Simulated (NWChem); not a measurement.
# Cl2 (chlorine): B3LYP/aug-cc-pVTZ

Aim: the energy change on altering one bond length of Cl2 (chlorine) at B3LYP/aug-cc-pVTZ, from 2 runs. 

The calculation is run with NWChem 7.3.0.

3 further runs of the same task are left out: 3 set aside as unsound or not needed. Runs told in other sessions of the task aren't counted.

**Experimental background.**

Molecular chlorine, $\mathrm{Cl_2}$: measured properties

Chlorine is a diatomic gas under ordinary conditions. The values below are compiled ones from reference works and describe the gaseous molecule.

Spectroscopy gives an equilibrium bond length of $0.1989\ \mathrm{nm}$ [7]. Another compilation has $1.99\ \text{Å}$ [2], and an old value from band spectra is $1.98\ \text{Å}$ [8]. The harmonic constant of the stretching vibration is listed as $559.7\ \mathrm{cm^{-1}}$ [2]. An older spectroscopic value of $564.9\ \mathrm{cm^{-1}}$ [7] is doubtful, since it lies above the usual harmonic constant of about $560\ \mathrm{cm^{-1}}$, and the observed fundamental is lower still.

The spectroscopic dissociation energy $D_0$ is $2.481\ \mathrm{eV}$ [7]. The bond dissociation energy at $298\ \mathrm{K}$, from thermochemical data, is $58.2\ \mathrm{kcal/mol}$ [5], or about $2.5\ \mathrm{eV}$; the same figure is also tabulated simply as the bond energy [6]. The value at $298\ \mathrm{K}$ is expected to exceed $D_0$ by about $0.04\ \mathrm{eV}$, because it includes the thermal enthalpy of the atoms and the molecule. A static calculation without spin-orbit coupling should give a well deeper than $D_0$ by roughly $0.1\ \mathrm{eV}$, about one third of it from zero-point energy and the rest from the spin-orbit lowering of the two free atoms.

The first ionization energy is given as $11.48 \pm 0.01\ \mathrm{eV}$ [1] and as $11.50\ \mathrm{eV}$ [2]. For the electron affinity there are two older values, $2.44\ \mathrm{eV}$ [13] and $2.5\ \mathrm{eV}$ [12]. Both are close to the accepted adiabatic affinity of about $2.4\ \mathrm{eV}$; the vertical affinity is much smaller, as the bond lengthens considerably in the anion.

The mean polarizability volume is $4.50\ \text{Å}^3$ from molar refraction [11]. Other compiled values are $4.6 \times 10^{-30}\ \mathrm{m^3}$ [10] and an older $46.1 \times 10^{-25}\ \mathrm{cm^3}$ [9], which agree with each other at about $4.6\ \text{Å}^3$.

The molar heat capacity of the gas at constant pressure is $34.13\ \mathrm{J\,K^{-1}\,mol^{-1}}$ at $288.15\ \mathrm{K}$ and $1\ \mathrm{atm}$ [4]. At constant volume it is $6.01\ \mathrm{cal\,K^{-1}\,mol^{-1}}$ at room temperature [3], slightly below the usual value of roughly $6.1$ in the same unit.

Sources

[1] a printed reference work, on ionization potentials of molecular species
[2] a printed reference work, on atomic polarizabilities and spectroscopic constants of diatomic molecules
[3] a printed reference work, on kinetic theory and specific heats of gases
[4] a printed reference work, on heat capacities of gases and energy equipartition
[5] a printed reference work, on bond dissociation energies of gaseous molecules
[6] a printed reference work, on lone pairs, electronegativity and diatomic bond energies
[7] a printed reference work, on molecular spectroscopy data for small molecules
[8] a printed reference work, on interatomic potentials and constants of diatomic molecules
[9] a printed reference work, on high-pressure gas chromatography with supercritical mobile phases
[10] a printed reference work, on induced dipole interactions and molecular polarizabilities
[11] a printed reference work, on dipole moments and polarizabilities of small molecules
[12] a printed reference work, on ionization and excitation processes in gas plasmas
[13] a printed reference work, on molecular dipole moments, polarizabilities and electron affinities

This is context; the session makes no direct comparison.

**1. Starting point**

Cl2 has 2 atoms, charge 0, and is taken as a singlet. As SMILES, `ClCl`. The shape is that of a PBE0-D4/def2-TZVP optimisation.

Bond lengths: Cl1–Cl2 1.982 Å.

**2. Energy and gradient at B3LYP/aug-cc-pVTZ**

cl2.nw reads:

```
start cl2
title "Cl2 gradient"
memory 2200 mb

geometry units bohr noautosym nocenter noautoz
 Cl  1.59812249 -0.53214688  0.81938525
 Cl -1.59812249  0.53214688 -0.81938525
end

basis "ao basis" spherical bse
 * library aug-cc-pVTZ
end

dft
 xc b3lyp
 grid fine
 convergence energy 1e-08
 maxiter 100
 mulliken
end

task dft gradient
```

The run is started by

```
$ nwchem cl2.nw > cl2.out
```

What it wrote:

```text
[...]
          Wavefunction type:  closed shell.
          No. of atoms     :     2
          No. of electrons :    34
[...]
          Charge           :     0
          Spin multiplicity:     1
[...]
          AO basis - number of functions:   100
[...]
              XC Information
              --------------
                         B3LYP Method XC Potential
                     Hartree-Fock (Exact) Exchange  0.200
                        Slater Exchange Functional  0.800 local
                    Becke 1988 Exchange Functional  0.720 non-local
              Lee-Yang-Parr Correlation Functional  0.810
                  VWN I RPA Correlation Functional  0.190 local
[...]
 d= 0,ls=0.0,diis     1   -920.4058641361 -9.98D+02  4.03D-03  5.79D-01     6.0
[...]
 d= 0,ls=0.0,diis     7   -920.4361315267 -1.02D-09  2.66D-08  6.78D-12    29.1
         Total DFT energy =     -920.436131526696
      One electron energy =    -1423.669959667325
           Coulomb energy =      482.557803132437
    Exchange-Corr. energy =      -56.468107392277
 Nuclear repulsion energy =       77.144132400468
[...]
      Total Density - Mulliken Population Analysis
     ---------------------------------------------
    Atom       Charge   Shell Charges
 -----------   ------   -------------------------------------------------------
    1 Cl  17    17.00   2.00  1.82  0.26  1.22  0.68  0.01  5.80  1.14  2.75  1.22  0.02  0.01  0.06  0.01  0.01  0.01
    2 Cl  17    17.00   2.00  1.82  0.26  1.22  0.68  0.01  5.80  1.14  2.75  1.22  0.02  0.01  0.06  0.01  0.01  0.01
[...]
  wavefunction    = closed shell
                         DFT ENERGY GRADIENTS
    atom               coordinates                        gradient
                 x          y          z           x          y          z
   1 Cl      1.598122  -0.532147   0.819385   -0.013964   0.004650  -0.007159
   2 Cl     -1.598122   0.532147  -0.819385    0.013964  -0.004650   0.007159
[...]
```

It took 42 s on 1 thread of AMD EPYC 7B13 (Zen 3), shared host; peak memory 0.13 GiB.

**3. The distorted shape: a single-point energy at B3LYP/aug-cc-pVTZ**

run.py reads:

```python
from ase import Atoms
from ase.calculators.nwchem import NWChem

system = Atoms('ClCl', positions=[
    [1.099410, -0.366084, 0.563687],
    [-0.845690, 0.281600, -0.433600],
])

calc = NWChem(
    label='a',
    theory='dft',
    memory='2200 mb',
    basis='aug-cc-pVTZ',
    basispar='spherical bse',
    dft={'xc': 'b3lyp', 'mult': '1', 'grid': 'fine', 'convergence': 'energy 1e-08', 'iterations': '100', 'mulliken': None},
    task='energy',
)
system.calc = calc

print("Total energy (eV):", round(system.get_potential_energy(), 6))
print("dipole (e A):", system.get_dipole_moment().round(4))
```

The run is started by

```
$ export ASE_NWCHEM_COMMAND="nwchem PREFIX.nwi > PREFIX.nwo"
$ python run.py
```

What it wrote:

```text
Total energy (eV): -25045.937512
dipole (e A): [-0.  0. -0.]
```

The calculator wrote a.nwi:

```
title "a"

permanent_dir a

scratch_dir a

start a

geometry units angstrom nocenter noautosym noautoz
  Cl 1.0994100000000000e+00 -3.6608400000000002e-01 5.6368700000000005e-01
  Cl -8.4569000000000005e-01 2.8160000000000002e-01 -4.3359999999999999e-01
end

memory 2200 mb

basis spherical bse noprint
   * library aug-cc-pVTZ
end

dft
  xc b3lyp
  mult 1
  grid fine
  convergence energy 1e-08
  iterations 100
  mulliken
end

task dft energy
```

a.nwo:

```text
Northwest Computational Chemistry Package (NWChem) 7.3.0
             --------------------------------------------------------

           Job information
           ---------------

    nwchem branch   = 7.3.0
    use scalapack   = T
    input           = a.nwi
    prefix          = a.
    data base       = a/a.db
    status          = startup
    nproc           =        1

           Memory information
           ------------------

    heap     =     72089600 doubles =      550.0 Mbytes
    stack    =     72089597 doubles =      550.0 Mbytes
    global   =    144179200 doubles =     1100.0 Mbytes (distinct from heap & stack)
    total    =    288358397 doubles =     2200.0 Mbytes
    verify   = yes
    hardfail = no

           Directory information
           ---------------------

  0 permanent = a
  0 scratch   = a

[... 52 lines left out ...]
  convergence criterion.
[... 18 lines left out ...]
          Convergence on density requested:  1.00D-05
[... 23 lines left out ...]
          Convergence Information
[... 55 lines left out ...]
   convergence    iter        energy       DeltaE   RMS-Dens  Diis-err    time
[... 11 lines left out ...]
           Coulomb energy =      472.430636263547
[... 7 lines left out ...]
                       DFT Final Molecular Orbital Analysis
[... 735 lines left out ...]
 center of mass
 --------------
 x =   0.23973064 y =  -0.07982581 z =   0.12291439

 moments of inertia (a.u.)
 ------------------
          88.292081227660          78.660033770764        -121.118676853441
          78.660033770764         298.328504233044          40.330383578810
        -121.118676853441          40.330383578810         262.421231306020

     Multipole analysis of the density
     ---------------------------------

     L   x y z        total         alpha         beta         nuclear
     -   - - -        -----         -----         ----         -------
     0   0 0 0      0.000000    -17.000000    -17.000000     34.000000

     1   1 0 0     -0.000000     -4.075421     -4.075421      8.150842
[... 8 lines of this table left out ...]
     2   0 0 2    -18.604685    -24.653962    -24.653962     30.703239

 Task  times  cpu:       27.3s     wall:       27.3s
 Total times  cpu:       27.4s     wall:       27.4s
```

It took 29 s on 1 thread of AMD EPYC 7B13 (Zen 3), shared host; peak memory 0.12 GiB.

**4. Results**

At B3LYP/aug-cc-pVTZ:

| quantity | value |
| --- | --- |
| first shape: total energy | -920.43613 Eh |
| first shape: dipole moment | 0.00 D |
| first shape: HOMO energy | -8.46 eV |
| first shape: LUMO energy | -3.37 eV |
| first shape: HOMO–LUMO gap | 5.09 eV |
| first shape: largest force on an atom | 0.842 eV/Å |
| distorted shape: total energy | -920.42123 Eh |
| distorted shape: dipole moment | 0.00 D |
| distorted shape: HOMO energy | -9.02 eV |
| distorted shape: LUMO energy | -5.48 eV |
| distorted shape: HOMO–LUMO gap | 3.54 eV |
| energy change with the Cl1–Cl2 bond stretched from 1.982 to 2.280 Å | 0.405 eV |

In words: With the Cl1–Cl2 bond stretched from 1.982 to 2.280 Å the energy rises by 0.41 eV (9.3 kcal/mol). The first shape isn't relaxed at this level, so the change isn't measured from a minimum. The largest force (first shape) is 0.84 eV/Å: the shape isn't a stationary point for this species at this level.
